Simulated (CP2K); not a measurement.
# PF3 (phosphorus trifluoride) at GFN1-xTB

What is the energy change on altering one bond length of PF3 (phosphorus trifluoride) at GFN1-xTB? 

The results are computed with CP2K 2026.2.

**What is known from experiment.**

These values describe the free PF₃ molecule in the gas phase, a pyramidal symmetric top, and all come from reference works. The rotational constant for the axes perpendicular to the symmetry axis (A = B) is 7819.9 MHz, compiled from rotational spectroscopy [5]. Another compilation gives 0.260847 cm⁻¹ [4], which on conversion agrees to about 0.1 MHz.

All four fundamentals appear in two compilations each. The symmetric stretch ν₁ (A₁) is put at 893.2 cm⁻¹ [2] and 892 cm⁻¹ [3], and the symmetric bend ν₂ (A₁) at 486.5 cm⁻¹ [2] and 487 cm⁻¹ [3]. The degenerate stretch ν₃ (E) is put at 858.4 cm⁻¹ [2] and 860 cm⁻¹ [1], and the degenerate bend ν₄ (E) at 345.6 cm⁻¹ [2] and 344 cm⁻¹ [1]. Within each pair the difference is below 2 cm⁻¹. Because these are observed fundamentals, harmonic wavenumbers calculated for the static molecule should lie higher, by roughly 10 cm⁻¹ for the stretches.

The dipole moment is given as 1.03 D [9] and 1.0 D [7]. For the geometry, one work gives a P–F length of 157 pm and an F–P–F angle of 97.7° [6]. Another gives a length of 1.56 Å, from gas electron diffraction or microwave work [8].

The first ionisation energy is 12.30 eV [13]. This matches the vertical energy usually reported for PF₃; the adiabatic energy is lower. The electron affinity is given as −1 eV [13], the negative sign meaning that the anion lies above the neutral molecule and a free electron.

The enthalpy of formation is less settled. The standard value for the gas is given as −958.4 kJ/mol [10], whereas other compilations have about −919 kJ/mol. A value of −944.8 kJ/mol, derived from the reaction of CaF₂ with PCl₃ [12], is 13.6 kJ/mol less negative than the first. An older value for the ideal gas, formed from the elements at 0 K, is −224.0 ± 0.9 kcal/mol [11]. Any comparison must use the same reference form of phosphorus, since red phosphorus lies below white by roughly 18 kJ/mol per mole of atoms.

Three geometric values are doubtful. A P–F length of 1.54 Å [7] is an old value and is short against the usual 1.57 Å. The accompanying F–P–F angle of 104° [7] is also old and is clearly too wide, the usual angle being about 97.8°. An angle of 96.9°, from gas electron diffraction or microwave work [8], is much closer but still slightly low, and later gas-phase work favours the larger angle.

Sources

[1] a printed reference work, on vibrational frequencies and rotational constants of small molecules
[2] a printed reference work, on vibrational frequencies of pyramidal inorganic molecules and ions
[3] a printed reference work, on rotational constants, vibrational frequencies and rotation barriers of molecules
[4] a printed reference work, on rotational constants and geometries of four-atomic molecules
[5] a printed reference work, on rotational energy levels of symmetric rotor molecules
[6] a printed reference work, on bonding and geometry of period 3 fluorides
[7] a printed reference work, on dipole moments and bond data of small molecules
[8] a printed reference work, on shapes of AB3 molecules and bond angles
[9] a printed reference work, on dielectric and dipole properties of inorganic substances
[10] a printed reference work, on standard thermodynamic properties of inorganic substances
[11] a printed reference work, on enthalpies of formation of small gas molecules
[12] a printed reference work, on thermochemistry and electrode potentials of phosphorus compounds
[13] a printed reference work, on absolute electronegativity and hardness of atoms and ligands

This is context; the session makes no direct comparison.

## (1) The molecule

PF3 has 4 atoms, charge 0, and is taken as a singlet. As SMILES, `FP(F)F`. The shape is that of a PBE0-D4/def2-TZVP optimisation.

Bond lengths: F1–P2 1.572 Å, P2–F3 1.572 Å, P2–F4 1.572 Å. Angles: F1–P2–F3 97.6°, F1–P2–F4 97.6°, F3–P2–F4 97.6°.

## (2) Energy and forces at GFN1-xTB

Contents of mol.inp:

```
&FORCE_EVAL
 METHOD QUICKSTEP
 &DFT
  CHARGE 0
  MULTIPLICITY 1
  &QS
   METHOD XTB
   EPS_DEFAULT 1.0E-10
   &XTB
    GFN_TYPE TBLITE
    &TBLITE
     METHOD GFN1
    &END
    CHECK_ATOMIC_CHARGES F
   &END
  &END
  &POISSON
   PERIODIC NONE
   POISSON_SOLVER ANALYTIC
  &END
  &SCF
   SCF_GUESS ATOMIC
   EPS_SCF 1.0E-07
   MAX_SCF 150
   ADDED_MOS 4
   &DIAGONALIZATION
    ALGORITHM STANDARD
   &END
   &MIXING
    METHOD DIRECT_P_MIXING
    ALPHA 0.4
   &END
   &SMEAR ON
    METHOD FERMI_DIRAC
    ELECTRONIC_TEMPERATURE [K] 300
   &END
  &END
  &PRINT
   &MOMENTS
    PERIODIC F
    REFERENCE COM
    MAX_MOMENT 1
   &END
   &MO ON
    ENERGIES T
    OCCUPATION_NUMBERS T
    NDIGITS 6
    &EACH
     QS_SCF 0
    &END
    ADD_LAST NUMERIC
   &END
   &HIRSHFELD OFF
   &END
  &END
 &END
 &SUBSYS
  &CELL
   ABC [angstrom] 13.9 13.7 13.6
   PERIODIC NONE
  &END
  &COORD
   F      0.834400    -0.663200     0.874500
   P     -0.297500     0.314600     0.392300
   F     -1.061900    -0.696500    -0.536900
   F      0.525000     1.045200    -0.730000
  &END
  &TOPOLOGY
   &CENTER_COORDINATES
   &END
  &END
 &END
 &PRINT
  &FORCES ON
  &END
 &END
&END
&GLOBAL
 PROJECT mol
 RUN_TYPE ENERGY_FORCE
 PRINT_LEVEL MEDIUM
&END
```

Launch:

```console
OMP_NUM_THREADS=1 cp2k.psmp mol.inp > mol.out
```

What it wrote:

```text
CP2K| version string:                                       CP2K version 2026.2
[...]
 GLOBAL| Method name                                                        CP2K
[...]
 GLOBAL| Run type                                                   ENERGY_FORCE
[...]
                             - Atoms:                                          4
[...]
                             - Spherical basis functions:                     21
[...]
 Number of electrons:                                                         26
[...]
  *** SCF run converged in    19 steps ***
[...]
  Fermi energy:                                                -0.29324336128519
[...]
 TB_DIPOLE| Moment [Debye]         -0.81094716       0.85776569       1.06976837
 TB_DIPOLE| Derivative [a.u.]       0.00000000       0.00000000       0.00000000
[...]
 ENERGY| Total FORCE_EVAL ( QS ) energy [hartree]            -18.212717470457729
 FORCES| Atomic forces [hartree/bohr]
 FORCES|   Atom     x               y               z               |f|
 FORCES|      1  1.10296036E-02 -9.46857555E-03  5.25529942E-03   1.54571747E-02
 FORCES|      2 -1.09914091E-02  1.15841033E-02  1.44467978E-02   2.15339845E-02
 FORCES|      3 -7.96307856E-03 -9.77638470E-03 -8.87275293E-03   1.54179785E-02
 FORCES|      4  7.92488408E-03  7.66085698E-03 -1.08293443E-02   1.54520942E-02
 FORCES| Sum     8.32667268E-17 -4.33680869E-18  3.98986399E-17
 FORCES| Total atomic force                                       9.24340694E-17
[...]
```

Run time: 0.89 s. Hardware: 1 thread of Intel Xeon 6975P-C (Granite Rapids), shared host; peak memory 0.19 GiB.

## (3) The distorted shape at the same level

Contents of calc.inp:

```
&GLOBAL
 PROJECT_NAME calc
 RUN_TYPE ENERGY_FORCE
 PRINT_LEVEL MEDIUM
&END GLOBAL

&FORCE_EVAL
 METHOD QS
 &DFT
  CHARGE 0
  MULTIPLICITY 1
  &QS
   METHOD XTB
   EPS_DEFAULT 1.0E-10
   &XTB
    GFN_TYPE TBLITE
    &TBLITE
     METHOD GFN1
    &END TBLITE
    CHECK_ATOMIC_CHARGES F
   &END XTB
  &END QS
  &POISSON
   PERIODIC NONE
   POISSON_SOLVER ANALYTIC
  &END POISSON
  &SCF
   SCF_GUESS ATOMIC
   EPS_SCF 1.0E-07
   MAX_SCF 150
   ADDED_MOS 4
   &DIAGONALIZATION
    ALGORITHM STANDARD
   &END DIAGONALIZATION
   &MIXING
    METHOD DIRECT_P_MIXING
    ALPHA 0.4
   &END MIXING
   &SMEAR ON
    METHOD FERMI_DIRAC
    ELECTRONIC_TEMPERATURE [K] 300
   &END SMEAR
  &END SCF
  &PRINT
   &MOMENTS
    PERIODIC F
    REFERENCE COM
    MAX_MOMENT 1
   &END MOMENTS
   &MO ON
    ENERGIES T
    OCCUPATION_NUMBERS T
    NDIGITS 6
    &EACH
     QS_SCF 0
    &END EACH
    ADD_LAST NUMERIC
   &END MO
   &HIRSHFELD OFF
   &END HIRSHFELD
  &END PRINT
 &END DFT
 &SUBSYS
  &CELL
   ABC [angstrom] 14.4 14.5 14.7
   PERIODIC NONE
  &END CELL
  &COORD
   F      0.011923    -1.393779     1.996768
   P     -1.119977    -0.415979     1.514568
   F     -1.884377    -1.427079     0.585368
   F      0.525000     1.045200    -0.730000
  &END COORD
  &TOPOLOGY
   &CENTER_COORDINATES
   &END CENTER_COORDINATES
  &END TOPOLOGY
 &END SUBSYS
 &PRINT
  &FORCES ON
  &END FORCES
 &END PRINT
&END FORCE_EVAL
```

Launch:

```console
OMP_NUM_THREADS=1 cp2k.psmp calc.inp > calc.out
```

What it wrote:

```text
CP2K| version string:                                       CP2K version 2026.2
[...]
 GLOBAL| Method name                                                        CP2K
[...]
 GLOBAL| Run type                                                   ENERGY_FORCE
[...]
                             - Atoms:                                          4
[...]
                             - Spherical basis functions:                     21
[...]
 Number of electrons:                                                         26
[...]
  *** SCF run converged in    61 steps ***
[...]
  Fermi energy:                                                -0.46154801741836
[...]
 TB_DIPOLE| Moment [Debye]         -2.73235492      -1.77657586       3.71332101
 TB_DIPOLE| Derivative [a.u.]       0.00000000       0.00000000       0.00000000
[...]
 ENERGY| Total FORCE_EVAL ( QS ) energy [hartree]            -18.014683323667843
 FORCES| Atomic forces [hartree/bohr]
 FORCES|   Atom     x               y               z               |f|
 FORCES|      1 -1.12878843E-03  2.65555896E-03  3.00740203E-03   4.16780802E-03
 FORCES|      2  2.08502104E-02  8.22681671E-03 -2.82580177E-02   3.60683705E-02
 FORCES|      3 -2.59670884E-03  2.65528352E-03  1.92357496E-03   4.18253129E-03
 FORCES|      4 -1.71247131E-02 -1.35376592E-02  2.33270407E-02   3.19480022E-02
 FORCES| Sum     7.63278329E-17  3.41740525E-16  2.77555756E-17
 FORCES| Total atomic force                                       3.51259016E-16
[...]
```

Wall time 0.99 s (1 thread of Intel Xeon 6975P-C (Granite Rapids), shared host); peak memory 0.19 GiB.

## (4) Results

Level: GFN1-xTB.

| quantity | value |
| --- | --- |
| first shape: total energy | -18.21272 Eh |
| first shape: dipole moment (from atomic charges alone) | 1.59 D |
| first shape: HOMO energy | -14.51 eV |
| first shape: LUMO energy | -7.07 eV |
| first shape: HOMO–LUMO gap | 7.45 eV |
| first shape: largest force on an atom | 1.107 eV/Å |
| distorted shape: total energy | -18.01468 Eh |
| distorted shape: dipole moment (from atomic charges alone) | 4.94 D |
| distorted shape: HOMO energy | -12.76 eV |
| distorted shape: LUMO energy | -12.38 eV |
| distorted shape: HOMO–LUMO gap | 0.38 eV |
| distorted shape: largest force on an atom | 1.855 eV/Å |
| energy change with the P2–F4 bond stretched from 1.572 to 3.143 Å | 5.389 eV |

**Reading.** One bond (distorted shape) is far stretched, which a spin-restricted single reference describes badly. With the P2–F4 bond stretched from 1.572 to 3.143 Å the energy rises by 5.39 eV (520 kJ/mol). The first shape isn't relaxed at this level, so the change isn't measured from a minimum. A restricted reference can't describe the breaking bond well at this length. The largest force (first shape) is 1.11 eV/Å: the shape isn't a stationary point for this species at this level. The dipole (first shape) comes from point charges on the atoms alone, without atomic dipoles, so it is partial. The dipole (distorted shape) comes from point charges on the atoms alone, without atomic dipoles, so it is partial.
